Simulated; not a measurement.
**KI (Fm-3m): phonon calculation by finite displacements from a Python script**

How does KI (Fm-3m) vibrate, and is it dynamically stable? Aim: a phonon calculation by finite displacements, for KI (Fm-3m), run from a script.

All numbers are computed with the Python package of the program. Level of theory: DFT PBE, plane waves, PAW.

### Step 1. The system

The structure is cubic, space group Fm-3m (No. 225). The conventional cell has a = 7.066 Å, b = 7.066 Å, c = 7.066 Å, α = 90.00°, β = 90.00°, γ = 90.00°. K (site symmetry m-3m) is surrounded by 6 I at 3.53 Å. I (site symmetry m-3m) has 6 K at 3.53 Å as nearest neighbours.

The script holds or builds the structure itself.

### Step 2. Script

File phonons_ki.py:

```python
# -*- coding: utf-8 -*-
from pathlib import Path
import warnings

import dft as az
import numpy as np

warnings.simplefilter("ignore", az.DeckWarning)

lattice = az.Lattice.of(
    (0.0, 3.532775, 3.532775),
    (3.532775, 0.0, 3.532775),
    (3.532775, 3.532775, 0.0),
)
sites = [
    ("K", (0.0, 0.0, 0.0)),
    ("I", (0.5, 0.5, 0.5)),
]
system = az.Crystal(lattice=lattice)
for symbol, position in sites:
    system = system.atom(symbol, position)

calc = (
    system.calculation()
    .functional(az.Functional.PBE)
    .occupations("fixed")
    .kpoints(4, 4, 4)
    .phonons("fd", supercell=2, temperatures=(100, 900, 200))
)
res = calc.run(runs_dir="runs")
folder = Path(res.output_folder) / "results"
ph = res.phonons

for mode, w in enumerate(ph.gamma_omega_inv_cm, start=1):
    print(f"Gamma mode {mode:2d}: {w:8.1f} 1/cm  {w / 33.35641:7.3f} THz")
print(f"{ph.n_members} displaced supercells, sum-rule residual {ph.asr_residual_pre_ev_ang2:.1e} eV/A^2")
sums = ph.harmonic_sums
print(f"zero-point energy {1000 * sums.zero_point_energy_ev:.2f} meV per cell")
t, f_vib = np.asarray(sums.temperatures_k), np.asarray(sums.vibrational_free_energy_ev)
for temperature, value in zip(t, f_vib):
    print(f"T = {temperature:6.0f} K   F_vib = {1000 * value:9.2f} meV per cell")
```

### Step 3. The calls as engine input

The package turns the script's settings into the engine's input:

```yaml
crystal:
  lattice:
    - [0.0, 3.532775, 3.532775]
    - [3.532775, 0.0, 3.532775]
    - [3.532775, 3.532775, 0.0]
  atoms:
    - { symbol: K, position: [0.0, 0.0, 0.0] }
    - { symbol: I, position: [0.5, 0.5, 0.5] }
kpoints:
  mp_grid:
    grid: [4, 4, 4]
hamiltonian:
  xc: pbe
scf:
  occupations:
    method: fixed
phonons:
  method: fd
  supercell: [2, 2, 2]
  temperatures:
    t_min: 100.0
    t_max: 900.0
    t_step: 200.0
```

### Step 4. Launch

Command:

```console
$ python phonons_ki.py
```

Without the output at hand: what should come out? Wanted: free energy; gap on the mesh; largest force; zero-point energy of the lattice; highest frequency.

The runs gave:

```
                        quantity                              value
                     free energy  -72429.5126 eV (of the supercell)
                 gap on the mesh                            3.97 eV
                   largest force                         0.000 eV/Å
zero-point energy of the lattice                 27.58 meV per cell
               highest frequency                            99 cm⁻¹
 imaginary modes at these points                               none
```

**Reading.** The long-range field of a polar crystal is left out, so longitudinal optical modes near Γ lie too low. All modes computed here are real. Only Γ is listed, so instabilities elsewhere in the zone are not shown. The highest lies at 99 cm⁻¹ (3.0 THz). On the mesh the gap is 3.97 eV; the true edges may lie between its points. A measured gap of KI is 6.32 eV (a printed reference work, monograph); the calculated 3.97 eV misses it by -37.2 %. Semilocal functionals underestimate gaps, which is the main cause of such a shortfall; excitons and temperature, left out, lower measured gaps and so can't explain it. All forces vanish by symmetry. Caveats:
- The cell isn't relaxed first, so the values belong to this volume.
- Energy and stress may still move on a finer k-point mesh.
- A negative frequency stands for an imaginary mode.
- No non-analytic term is added, so at the zone centre the longitudinal optical modes of a polar crystal aren't split off.
- The structure is taken as given and the supercell is small; imaginary modes can come from an unrelaxed or unstable start.

**Sources of the measured values.**

A printed reference work, monograph reports, for a bulk crystal of KI: band gap 6.32 eV.

Cost: of two timed runs behind this (inputs of 2 atoms), the shorter took 37 s of wall time and the longer 38 s, on one thread of Arm Neoverse V2. The hosts were shared, so the times are rough. The program was a development build.
